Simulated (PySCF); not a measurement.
# GaCl (SMILES [Cl][Ga]): wB97M-V/cc-pVTZ

What is the energy change on altering one bond length of GaCl at wB97M-V/cc-pVTZ? Input form: a Python script.

The results are computed with PySCF 2.14.0.

4 further runs of the same task are left out: 4 set aside as unsound or not needed.

**Experimental background.**

Q: How long is the bond?
A: Electronic spectroscopy of the gaseous diatomic gives an equilibrium length r_e of 2.2017 Å for ⁶⁹Ga³⁵Cl in its ¹Σ ground state, as compiled in a reference work [1].

Q: What is the vibrational frequency?
A: The compiled harmonic wavenumber ω_e is 365.3 cm⁻¹ for the same isotopologue and state, also from electronic spectroscopy [1]. It is the harmonic constant, not the observed fundamental.

Q: How strong is the bond?
A: The compiled dissociation energy D₀ of ⁶⁹Ga³⁵Cl is 475 kJ/mol [1]. An older compilation gives 4.9 eV [2], which is the same within rounding. A well depth calculated without spin-orbit coupling should lie above D₀ by roughly 12 kJ/mol, about 2 from zero-point energy and 10 from the spin-orbit lowering of the separated atoms.

Q: Where does the molecule absorb in the ultraviolet?
A: Molecular absorption spectrometry of the gas uses a band at 248.2 nm [2].

Q: What are the nuclear quadrupole couplings?
A: For gallium, a compiled microwave value of e²Qq is −84.7 MHz [3]; a second compilation lists the same magnitude, without the sign, for ⁶⁹Ga [4]. It is an old value and outdated: later work gives a larger magnitude, roughly 92 MHz. For chlorine, the compiled microwave value is −20 MHz [3], also old and doubtful, since later work gives a smaller magnitude.

Sources

[1] a printed reference work, on Group 13 diatomic hydrides and halides
[2] a printed reference work, on molecular absorption spectrometry of diatomic metal halides
[3] a printed reference work, on nuclear quadrupole coupling in group III compounds
[4] a printed reference work, on nuclear quadrupole resonance data for metal compounds

This is context; the session makes no direct comparison.

**1. The system as given**

GaCl has 2 atoms, charge 0, and is taken as a singlet. As SMILES, `[Cl][Ga]`. The coordinates come from a PBE0-D4/def2-TZVP relaxation.

Bond lengths: Cl1–Ga2 2.216 Å.

**2. The energy at wB97M-V/cc-pVTZ**

input.py

```python
from pyscf import gto, dft

system = gto.M(
    atom='''
Cl     0.000000     0.000000    -0.044522
Ga     0.000000     0.000000     4.142582
''',
    unit='bohr',
    charge=0,
    spin=0,
    max_memory=1860,
    verbose=3,
    basis='cc-pvtz',
)

ks = dft.RKS(system, xc='wb97m-v')
ks.nlcgrids.level = 1
ks.conv_tol = 1e-10
ks.grids.level = 5
ks.kernel()
if not ks.converged:
    ks = ks.newton().run(ks.mo_coeff, ks.mo_occ)

energy = ks.e_tot
print(f'total energy: {energy:.8f} hartree')
```

Started as:

```sh
$ OMP_NUM_THREADS=1 python input.py
```

Output:

```text
converged SCF energy = -2385.05487105806
total energy: -2385.05487106 hartree
```

Wall time 30 s (1 thread of Arm Neoverse V1, shared host); peak memory 0.39 GiB.

**3. The distorted shape**

calc.py

```python
from pyscf import gto, dft

mol = gto.M(
    atom='''
Cl       0.000000       0.000000      -1.796140
Ga       0.000000       0.000000       2.192160
''',
    spin=0,
    basis='cc-pvtz',
    max_memory=1860,
    verbose=3,
)

mf = dft.RKS(mol)
mf.xc = 'wb97m-v'
mf.nlcgrids.level = 1
mf.conv_tol = 1e-10
mf.grids.level = 5
mf.kernel()
if not mf.converged:
    mf = mf.newton().run(mf.mo_coeff, mf.mo_occ)

energy = mf.e_tot
print('E = %.10f Eh' % energy)
```

Started as:

```sh
$ OMP_NUM_THREADS=1 python calc.py
```

Output:

```text
converged SCF energy = -2384.93853608173
E = -2384.9385360817 Eh
```

Run time: 36 s. Hardware: 1 thread of Arm Neoverse V1, shared host; peak memory 0.39 GiB.

**4. What came out**

At wB97M-V/cc-pVTZ:

| quantity | value |
| --- | --- |
| first shape: total energy | -2385.05487 Eh |
| first shape: dipole moment | 2.41 D |
| first shape: HOMO energy | -9.57 eV |
| first shape: LUMO energy | 0.02 eV |
| first shape: HOMO–LUMO gap | 9.59 eV |
| distorted shape: total energy | -2384.93854 Eh |
| distorted shape: dipole moment | 13.79 D |
| distorted shape: HOMO energy | -7.56 eV |
| distorted shape: LUMO energy | -2.21 eV |
| distorted shape: HOMO–LUMO gap | 5.34 eV |
| energy change with the Cl1–Ga2 bond stretched from 2.216 to 3.988 Å | 3.166 eV |

With the Cl1–Ga2 bond stretched from 2.216 to 3.988 Å the energy rises by 3.17 eV (73 kcal/mol). The first shape isn't relaxed at this level, so the change isn't measured from a minimum.
